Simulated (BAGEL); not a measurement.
# CASPT2(14,8)/cc-pVTZ (density fitting with qzvpp-jkfit) run of F2 (fluorine)

Aim: the vertical singlet–triplet gap of F2 (fluorine) at CASPT2(14,8)/cc-pVTZ (density fitting with qzvpp-jkfit), from 2 runs. 

Program for the calculation: BAGEL 1.2.2.

2 further runs of the same task are left out: 2 set aside as unsound or not needed. Runs told in other sessions of the task aren't counted.

**What is known from experiment.**

The values below, for gaseous F₂ in its electronic ground state, are compiled in reference works and serve as a guide rather than as fine tests. The bond dissociation energy is given as 37.8 kcal/mol at 298 K [1], 156 kJ/mol [3] and 1.66 eV [2]. The last exceeds the usual zero-kelvin value of 1.60 eV by about the zero-point energy. A static calculation without spin–orbit coupling gives a well deeper than the zero-kelvin dissociation energy by about 0.09 eV: some 0.06 eV is zero-point energy, and 0.03 eV comes from the spin–orbit lowering of the two separated atoms. The dissociation enthalpy at 298 K lies about 0.04 eV above the zero-kelvin value.

The equilibrium bond length is 1.4119 Å from Raman spectroscopy [4], also listed as 1.41 Å [2]. An old value of 1.435 Å [5] is too long. The rotational constant, 0.89 cm⁻¹ [9], agrees with the shorter distance; the longer one would give about 0.86 cm⁻¹.

For the stretching vibration, the harmonic constant is 916.6 cm⁻¹ [2], and this is the number to set beside a harmonic calculation. An older value of 892 cm⁻¹ [8] lies near the observed fundamental, which anharmonicity places some 20 cm⁻¹ below the harmonic constant.

The first ionisation energy is 15.686 eV [2] or, rounded, 15.7 eV [6]; an old value of 15.83 eV [7] is high against the usual 15.7 eV. The electron affinity is 2.96 eV [10], an older value slightly below the usual 3.0–3.1 eV. It is to be compared with a calculation in which the anion is relaxed to its own, much longer bond length. The polarizability volume is 1.3 Å³ [11], a rounded older value.

Sources

[1] a printed reference work, on bond dissociation energies of gaseous molecules
[2] a printed reference work, on atomic polarizabilities and spectroscopic constants of diatomic molecules
[3] a printed reference work, on preparation and properties of halogen fluorides
[4] a printed reference work, on bond lengths and angles of gas-phase inorganic molecules
[5] a printed reference work, on semiempirical orbital calculations compared with observed diatomic molecules
[6] a printed reference work, on Hartree-Fock wave functions of diatomic molecules
[7] a printed reference work, on ionisation energies of atoms and small molecules
[8] a printed reference work, on real-space finite-difference calculations of diatomic molecules
[9] a printed reference work, on rotational energy levels and spectroscopy of linear molecules
[10] a printed reference work, on molecular dipole moments, polarizabilities and electron affinities
[11] a printed reference work, on intermolecular forces, dipole moments and molecular polarizabilities

This is context; the session makes no direct comparison.

### 1 Starting point

F2 has 2 atoms, charge 0, and is taken as a singlet. SMILES: `FF`. The shape is that of a PBE0-D4/def2-TZVP optimisation.

Bond lengths: F1–F2 1.376 Å.

### 2 A single-point energy at CASPT2(14,8)/cc-pVTZ (density fitting with qzvpp-jkfit)

Input file job.json:

```json
{ "bagel": [

{
  "title": "molecule",
  "basis": "cc-pvtz.json",
  "df_basis": "qzvpp-jkfit",
  "angstrom": true,
  "geometry": [
    { "atom": "F", "xyz": [   -0.583900,    0.212400,   -0.295000 ] },
    { "atom": "F", "xyz": [    0.583900,   -0.212400,    0.295000 ] }
  ]
},
{ "title": "hf" },
{ "title": "casscf", "nstate": 1, "nact": 8, "nclosed": 2, "maxiter": 200, "natocc": true },
{ "title": "print", "file": "orbitals.molden", "orbitals": true },
{ "title": "smith", "method": "caspt2", "ms": true, "xms": true, "sssr": true, "shift": 0.0, "ncore": 2 }

]}
```

The basis set cc-pVTZ is read from a file made from the Basis Set Exchange's data (not shown).

Launch:

```bash
$ BAGEL_NUM_THREADS=1 BAGEL job.json > job.out
```

Standard output:

```text
* using 1 threads per process

  ===============================================================
  ===============================================================

  *** Geometry ***

  { "atom" : "F", "xyz" : [     -1.103411,      0.401378,     -0.557469 ] },
  { "atom" : "F", "xyz" : [      1.103411,     -0.401378,      0.557469 ] },

  Number of auxiliary basis functions:      154

  Since a DF basis is specified, we compute 2- and 3-index integrals:
    o Being stored without compression. Storage requirement is 0.004 GB

  Number of basis functions:       60
  Number of electrons      :       18

    * METHOD: MOLECULE                             0.03

  *** RHF ***

  === Nuclear Repulsion ===
    31.1594507482

      * DIIS with orbital gradients will be used.

[... 6 lines left out ...]
    * SCF iteration converged.
[... 1 line left out ...]
    * Permanent dipole moment:
[... 22 lines left out ...]
    * Second-order optimization converged. *
[... 11 lines left out ...]
     * ci vector, state   0, <S^2> = 0.0000
       2222222.    -0.9710733802
       222222.2     0.2333636189

    * METHOD: CASSCF                               0.28

    * METHOD: PRINT                                0.01

  === SMITH program ===

    * freezing 2 orbitals

    * Approximate memory requirement for SMITH calulation per MPI process:
      o Storage requirement for T-amplitude, lambda, and residual is 0.00 GB
      o Storage requirement for MO integrals is 0.00 GB
    * Calculating and saving rdm4f

    * Zeroth order energy : state  0      -13.8349055719

    * CASPT2 iteration is performed using redundant basis

      ---- iteration ----

        0    -0.44746936     0.00626552      0.21
        1    -0.44789270     0.00026741      0.21
        2    -0.44789477     0.00001701      0.22
        3    -0.44789477     0.00000073      0.20

      -------------------

    * CASPT2 energy : state  0     -199.2767874443
        reference weight              0.9299222601

    * METHOD: SMITH                                1.78

  ===============================================================
```

Run time: 2.3 s. Hardware: 1 thread of Arm Neoverse V1, shared host.

### 3 The triplet

Input file caspt2.json:

```json
{ "bagel" : [

{
  "title" : "molecule",
  "basis" : "cc-pvtz.json",
  "df_basis" : "qzvpp-jkfit",
  "angstrom" : "true",
  "geometry" : [
    { "atom" : "F", "xyz" : [   -0.583900,    0.212400,   -0.295000 ] },
    { "atom" : "F", "xyz" : [    0.583900,   -0.212400,    0.295000 ] }
  ]
},
{ "title" : "hf" },
{ "title" : "casscf", "nstate" : 1, "nact" : 8, "nclosed" : 2, "nspin" : 2, "maxiter" : 200, "natocc" : "true" },
{ "title" : "print", "file" : "orbitals.molden", "orbitals" : "true" },
{ "title" : "smith", "method" : "caspt2", "ms" : "true", "xms" : "true", "sssr" : "true", "shift" : 0.0, "ncore" : 2 }

]}
```

The basis set cc-pVTZ is read from a file made from the Basis Set Exchange's data (not shown).

Launch:

```bash
$ BAGEL_NUM_THREADS=1 BAGEL caspt2.json > caspt2.out
```

Standard output:

```text
* using 1 threads per process

  ===============================================================
  ===============================================================

  *** Geometry ***

  { "atom" : "F", "xyz" : [     -1.103411,      0.401378,     -0.557469 ] },
  { "atom" : "F", "xyz" : [      1.103411,     -0.401378,      0.557469 ] },

  Number of auxiliary basis functions:      154

  Since a DF basis is specified, we compute 2- and 3-index integrals:
    o Being stored without compression. Storage requirement is 0.004 GB

  Number of basis functions:       60
  Number of electrons      :       18

    * METHOD: MOLECULE                             0.03

  *** RHF ***

  === Nuclear Repulsion ===
    31.1594507482

      * DIIS with orbital gradients will be used.

[... 6 lines left out ...]
    * SCF iteration converged.
[... 1 line left out ...]
    * Permanent dipole moment:
[... 22 lines left out ...]
    * Second-order optimization converged. *
[... 17 lines left out ...]
     * ci vector, state   0, <S^2> = 2.0000
       222222aa     0.9621954177
       2222aa22    -0.2723600158

    * METHOD: CASSCF                               0.23

    * METHOD: PRINT                                0.01

  === SMITH program ===

    * freezing 2 orbitals

    * Approximate memory requirement for SMITH calulation per MPI process:
      o Storage requirement for T-amplitude, lambda, and residual is 0.00 GB
      o Storage requirement for MO integrals is 0.00 GB
    * Calculating and saving rdm4f

    * Zeroth order energy : state  0      -13.1791743049

    * CASPT2 iteration is performed using redundant basis

      ---- iteration ----

        0    -0.47338380     0.00468994      0.24
        1    -0.47352091     0.00010669      0.26
        2    -0.47352122     0.00000697      0.26
        3    -0.47352122     0.00000015      0.26

      -------------------

    * CASPT2 energy : state  0     -199.1428748860
        reference weight              0.9171624385

    * METHOD: SMITH                                1.71

  ===============================================================
```

It took 2.2 s on 1 thread of Arm Neoverse V1, shared host.

### 4 Outcome

At CASPT2(14,8)/cc-pVTZ (density fitting with qzvpp-jkfit), 2 core orbitals frozen:

| quantity | value |
| --- | --- |
| singlet: total energy | -199.27679 Eh |
| triplet: total energy | -199.14287 Eh |
| vertical energy of the triplet above the singlet | 3.644 eV |

What this shows: At this shape the triplet lies 3.64 eV (352 kJ/mol) above the singlet.
